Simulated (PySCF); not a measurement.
# CO: magnetic properties, part 2 of 2

PySCF 2.14.0. Atoms count from 0. Earlier steps stand in the parts before.

### Step 9. Magnetic properties: GIAO B3LYP/aug-pcSseg-1

The job: settings as JSON, then the geometry in Å.

```
{"job": {"kind": "mag", "xc": "B3LYP", "basis": "aug-pcSseg-1", "isotopologues": 0}, "charge": 0, "multiplicity": 1}
C      0.599130    -0.003159    -0.003704
O     -0.596618     0.004351    -0.012735
```

Level: GIAO B3LYP/aug-pcSseg-1 magnetisability, rotational g tensor and spin-rotation constants, non-relativistic, gas phase.

The log of the run:

```text
coarse grid: 2176 points
cycle   1  E = -113.1976185518  dE =  1.041e-01  |g| = 6.451e-01  |ddm| = 1.213e+00
cycle   2  E = -112.5428307064  dE =  6.548e-01  |g| = 1.947e+00  |ddm| = 1.043e+00
cycle   3  E = -113.2772285467  dE = -7.344e-01  |g| = 3.097e-02  |ddm| = 8.186e-01
cycle   4  E = -113.2774070480  dE = -1.785e-04  |g| = 1.239e-02  |ddm| = 4.506e-02
cycle   5  E = -113.2774425339  dE = -3.549e-05  |g| = 2.240e-03  |ddm| = 9.254e-03
cycle   6  E = -113.2774433909  dE = -8.570e-07  |g| = 5.377e-04  |ddm| = 1.146e-03
final grid: 22416 points
cycle   7  E = -113.3040628804  dE =  2.438e-06  |g| = 5.704e-03  |ddm| = 5.679e-03
cycle   8  E = -113.3040261238  dE =  3.676e-05  |g| = 1.526e-02  |ddm| = 8.688e-03
cycle   9  E = -113.3040687800  dE = -4.266e-05  |g| = 1.108e-04  |ddm| = 6.338e-03
cycle  10  E = -113.3040687821  dE = -2.068e-09  |g| = 3.678e-05  |ddm| = 7.532e-05
cycle  11  E = -113.3040687824  dE = -3.097e-10  |g| = 2.993e-06  |ddm| = 2.345e-05
converged SCF energy = -113.3040687824

Magnetisability tensor (1e-30 J/T^2)
     -308.64        1.09       -1.32
        1.09     -134.54        0.01
       -1.32        0.01     -134.54
isotropic -192.57   principal values    -308.66   -134.53   -134.53
isotropic susceptibility -11.597 1e-6 cm^3/mol

Inertial axes            a          b          c
rot. const./GHz           -    51.5480    51.5480
chi total           -18.588     -8.102     -8.102
chi diamagnetic     -18.588    -40.989    -40.989
chi paramagnetic      0.000     32.888     32.888
quadrupole/D A       -1.813      0.907      0.907
g nuclear                 -     0.5037     0.5037
g electronic              -    -0.7964    -0.7964
g total                   -    -0.2927    -0.2927

Spin-rotation constants (kHz, H = +C I.J)
atom  isotope        aa         bb         cc
  0    13C*           -     35.307     35.307
  1    17O*           -    -34.093    -34.093
* in the singly substituted isotopologue
```

Wall time 0.58 s (1 thread of Arm Neoverse V1, shared host); peak memory 0.27 GiB.

All coordinates were scaled by 1.06, so these values belong to a distorted geometry and are kept out of the summary.

### Step 10. Magnetic properties: GIAO B3LYP/aug-pcSseg-1

The job: settings as JSON, then the geometry in Å.

```
{"job": {"kind": "mag", "xc": "B3LYP", "basis": "aug-pcSseg-1", "isotopologues": 0}, "charge": 0, "multiplicity": 1}
C      0.621739    -0.003278    -0.003843
O     -0.619132     0.004516    -0.013215
```

With the program's defaults for keys left out, this is: GIAO B3LYP/aug-pcSseg-1 magnetisability, rotational g tensor and spin-rotation constants, non-relativistic, gas phase.

The log of the run:

```text
coarse grid: 2176 points
cycle   1  E = -113.1666985114  dE =  5.819e-02  |g| = 6.970e-01  |ddm| = 1.199e+00
cycle   2  E = -112.1698921957  dE =  9.968e-01  |g| = 2.327e+00  |ddm| = 1.234e+00
cycle   3  E = -113.2641791784  dE = -1.094e+00  |g| = 3.930e-02  |ddm| = 9.799e-01
cycle   4  E = -113.2644029079  dE = -2.237e-04  |g| = 1.570e-02  |ddm| = 5.199e-02
cycle   5  E = -113.2644584127  dE = -5.550e-05  |g| = 3.007e-03  |ddm| = 1.070e-02
cycle   6  E = -113.2644598827  dE = -1.470e-06  |g| = 8.666e-04  |ddm| = 1.246e-03
final grid: 22416 points
cycle   7  E = -113.2907770928  dE =  4.373e-06  |g| = 6.667e-03  |ddm| = 4.915e-03
cycle   8  E = -113.2907157472  dE =  6.135e-05  |g| = 1.931e-02  |ddm| = 1.086e-02
cycle   9  E = -113.2907852766  dE = -6.953e-05  |g| = 2.000e-04  |ddm| = 8.045e-03
cycle  10  E = -113.2907852828  dE = -6.156e-09  |g| = 7.647e-05  |ddm| = 1.208e-04
cycle  11  E = -113.2907852840  dE = -1.228e-09  |g| = 2.767e-06  |ddm| = 4.516e-05
cycle  12  E = -113.2907852840  dE = -2.416e-12  |g| = 4.860e-07  |ddm| = 2.398e-06
converged SCF energy = -113.2907852840

Magnetisability tensor (1e-30 J/T^2)
     -311.63        1.26       -1.51
        1.26     -111.50        0.01
       -1.51        0.01     -111.50
isotropic -178.21   principal values    -311.65   -111.49   -111.49
isotropic susceptibility -10.732 1e-6 cm^3/mol

Inertial axes            a          b          c
rot. const./GHz           -    47.8672    47.8672
chi total           -18.768     -6.714     -6.714
chi diamagnetic     -18.768    -42.648    -42.648
chi paramagnetic      0.000     35.934     35.934
quadrupole/D A       -1.677      0.838      0.838
g nuclear                 -     0.5037     0.5037
g electronic              -    -0.8081    -0.8081
g total                   -    -0.3044    -0.3044

Spin-rotation constants (kHz, H = +C I.J)
atom  isotope        aa         bb         cc
  0    13C*           -     35.371     35.371
  1    17O*           -    -34.944    -34.944
* in the singly substituted isotopologue
```

It took 0.61 s on 1 thread of Arm Neoverse V1, shared host; peak memory 0.27 GiB.

All coordinates were scaled by 1.1, so these values belong to a distorted geometry and are kept out of the summary.

### Step 11. Magnetic properties: GIAO B3LYP/aug-pcSseg-1

The job: settings as JSON, then the geometry in Å.

```
{"job": {"kind": "mag", "xc": "B3LYP", "basis": "aug-pcSseg-1", "isotopologues": 0}, "charge": 0, "multiplicity": 1}
C      0.650000    -0.003427    -0.004018
O     -0.647274     0.004721    -0.013816
```

Method: GIAO B3LYP/aug-pcSseg-1 magnetisability, rotational g tensor and spin-rotation constants, non-relativistic, gas phase.

The log of the run:

```text
coarse grid: 2176 points
cycle   1  E = -113.1172330001  dE =  2.026e-02  |g| = 7.673e-01  |ddm| = 1.182e+00
cycle   2  E = -111.5051777067  dE =  1.612e+00  |g| = 2.826e+00  |ddm| = 1.498e+00
cycle   3  E = -113.2418731973  dE = -1.737e+00  |g| = 5.521e-02  |ddm| = 1.212e+00
cycle   4  E = -113.2422895954  dE = -4.164e-04  |g| = 2.067e-02  |ddm| = 6.617e-02
cycle   5  E = -113.2423867741  dE = -9.718e-05  |g| = 5.516e-03  |ddm| = 1.393e-02
cycle   6  E = -113.2423916223  dE = -4.848e-06  |g| = 1.899e-03  |ddm| = 1.831e-03
final grid: 22416 points
cycle   7  E = -113.2687539402  dE =  1.569e-05  |g| = 1.081e-02  |ddm| = 6.317e-03
cycle   8  E = -113.2685453421  dE =  2.086e-04  |g| = 3.487e-02  |ddm| = 1.901e-02
cycle   9  E = -113.2687759211  dE = -2.306e-04  |g| = 2.536e-04  |ddm| = 1.448e-02
cycle  10  E = -113.2687759311  dE = -9.923e-09  |g| = 9.943e-05  |ddm| = 1.561e-04
cycle  11  E = -113.2687759332  dE = -2.119e-09  |g| = 3.535e-06  |ddm| = 5.835e-05
cycle  12  E = -113.2687759332  dE = -4.320e-12  |g| = 9.713e-07  |ddm| = 4.164e-06
converged SCF energy = -113.2687759332

Magnetisability tensor (1e-30 J/T^2)
     -315.21        1.49       -1.79
        1.49      -78.29        0.01
       -1.79        0.01      -78.30
isotropic -157.27   principal values    -315.24    -78.28    -78.28
isotropic susceptibility -9.471 1e-6 cm^3/mol

Inertial axes            a          b          c
rot. const./GHz           -    43.7953    43.7953
chi total           -18.984     -4.714     -4.714
chi diamagnetic     -18.984    -44.780    -44.780
chi paramagnetic      0.000     40.066     40.066
quadrupole/D A       -1.488      0.744      0.744
g nuclear                 -     0.5037     0.5037
g electronic              -    -0.8244    -0.8244
g total                   -    -0.3206    -0.3206

Spin-rotation constants (kHz, H = +C I.J)
atom  isotope        aa         bb         cc
  0    13C*           -     35.583     35.583
  1    17O*           -    -36.254    -36.254
* in the singly substituted isotopologue
```

It took 0.62 s on 1 thread of Arm Neoverse V1, shared host; peak memory 0.27 GiB.

A normal end doesn't make this result sound: all coordinates were scaled by 1.15.

### Step 12. Magnetic properties: GIAO B3LYP/aug-pcSseg-1

The job: settings as JSON, then the geometry in Å.

```
{"job": {"kind": "mag", "xc": "B3LYP", "basis": "aug-pcSseg-1", "isotopologues": 0}, "charge": 0, "multiplicity": 1}
C      0.678260    -0.003576    -0.004193
O     -0.675416     0.004926    -0.014417
```

With the program's defaults for keys left out, this is: GIAO B3LYP/aug-pcSseg-1 magnetisability, rotational g tensor and spin-rotation constants, non-relativistic, gas phase.

The log of the run:

```text
coarse grid: 2176 points
cycle   1  E = -113.0581722315  dE =  1.585e-03  |g| = 8.411e-01  |ddm| = 1.165e+00
cycle   2  E = -110.6415344658  dE =  2.417e+00  |g| = 3.273e+00  |ddm| = 1.771e+00
cycle   3  E = -113.2154505165  dE = -2.574e+00  |g| = 6.815e-02  |ddm| = 1.465e+00
cycle   4  E = -113.2161692797  dE = -7.188e-04  |g| = 2.336e-02  |ddm| = 8.568e-02
cycle   5  E = -113.2162967786  dE = -1.275e-04  |g| = 8.634e-03  |ddm| = 1.770e-02
cycle   6  E = -113.2163075595  dE = -1.078e-05  |g| = 3.872e-03  |ddm| = 2.490e-03
cycle   7  E = -113.2163105680  dE = -3.008e-06  |g| = 7.608e-04  |ddm| = 1.460e-03
final grid: 22416 points
cycle   8  E = -113.2430160051  dE =  7.295e-06  |g| = 8.273e-03  |ddm| = 5.411e-03
cycle   9  E = -113.2428631710  dE =  1.528e-04  |g| = 2.937e-02  |ddm| = 1.550e-02
cycle  10  E = -113.2430288449  dE = -1.657e-04  |g| = 2.690e-04  |ddm| = 1.222e-02
cycle  11  E = -113.2430288596  dE = -1.468e-08  |g| = 1.219e-05  |ddm| = 1.373e-04
cycle  12  E = -113.2430288596  dE = -2.572e-11  |g| = 4.353e-06  |ddm| = 9.921e-06
converged SCF energy = -113.2430288596

Magnetisability tensor (1e-30 J/T^2)
     -318.62        1.75       -2.11
        1.75      -39.64        0.01
       -2.11        0.01      -39.64
isotropic -132.63   principal values    -318.65    -39.63    -39.63
isotropic susceptibility -7.987 1e-6 cm^3/mol

Inertial axes            a          b          c
rot. const./GHz           -    40.2218    40.2218
chi total           -19.190     -2.386     -2.386
chi diamagnetic     -19.190    -46.979    -46.979
chi paramagnetic      0.000     44.592     44.592
quadrupole/D A       -1.282      0.641      0.641
g nuclear                 -     0.5037     0.5037
g electronic              -    -0.8426    -0.8426
g total                   -    -0.3389    -0.3389

Spin-rotation constants (kHz, H = +C I.J)
atom  isotope        aa         bb         cc
  0    13C*           -     35.955     35.955
  1    17O*           -    -37.830    -37.830
* in the singly substituted isotopologue
```

It took 0.59 s on 1 thread of Arm Neoverse V1, shared host; peak memory 0.27 GiB.

A normal end doesn't make this result sound: all coordinates were scaled by 1.2.

### Step 13. Summary of results

What follows sums up all 2 parts.

| quantity | value |
| --- | --- |
| point group | Cinfv |
| rotational constants (main isotopes) | 57.92, 57.92 GHz |
| runs | 0 failed, 10 ended on unsound input |

In words: With PBE0/def2-SVP, its start was all but relaxed already: 1 step gained 0.0 meV. Vibrational averaging and real surroundings are missing from these values.
